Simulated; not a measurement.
# V: the cost of one run

Method: DFT PBEsol, scalar-relativistic, plane waves, PAW.

2 further runs of the same task are left out: 2 set aside as unsound or not needed.

### Step 1. The starting structure

It takes space group Im-3m (No. 229, cubic). Conventional cell: a = 2.786 Å, b = 2.786 Å, c = 2.786 Å, α = 90.00°, β = 90.00°, γ = 90.00°. Around Fe (site symmetry m-3m) lie 8 Fe at 2.41 Å.

As a file:

```cif
data_structure
_symmetry_space_group_name_H-M 'Im-3m'
_symmetry_Int_Tables_number 229
_cell_length_a 2.7858
_cell_length_b 2.7858
_cell_length_c 2.7858
_cell_angle_alpha 90.000
_cell_angle_beta 90.000
_cell_angle_gamma 90.000
_cell_volume 21.62
loop_
_atom_site_label
_atom_site_type_symbol
_atom_site_symmetry_multiplicity
_atom_site_Wyckoff_symbol
_atom_site_fract_x
_atom_site_fract_y
_atom_site_fract_z
_atom_site_occupancy
Fe1 Fe 2 a 0.00000 0.00000 0.00000 1
```

It goes back to an entry of the Materials Project.

This cell was relaxed beforehand with the same method: volume 10.81 Å³/atom, gap on the mesh none (metal), site moments up to 2.1 μB.

### Step 2. The substitution Fe → V

V starts from the relaxed positions of Fe, with all lengths scaled by 1.106, a guess from tabulated radii. Atoms that may carry a moment start with parallel spins.

### Step 3. A first look at the start (V)

Input file input.yaml:

```yaml
crystal:
  lattice:
    - [-1.5400590627, 1.5400590627, 1.5400590627]
    - [1.5400590627, -1.5400590627, 1.5400590627]
    - [1.5400590627, 1.5400590627, -1.5400590627]
  atoms:
    - { symbol: V, position: [0.0, 0.0, 0.0], spin: 2.0 }
basis:
  ecutwfc: 420
kpoints:
  mp_grid: { grid: [8, 8, 8] }
hamiltonian:
  xc: pbesol
scf:
  occupations: { method: gaussian, width: 0.1 }
  lower_state_search: "off"
output:
  forces: true
  stress: true
  eigenvalues: true
  populations: true
magnetization:
  spin_polarized: true
```

The run is started by

```console
> dft run input.yaml --threads 1 --pin off --max-ram 1331MiB --backend cpu --events-out ev --progress --plain --runs-dir out
```

**Question.** How long does this run take on 1 thread of an Arm CPU, shared host, and how much memory does it need?

About 3.4 s, with a peak of 0.31 GiB.
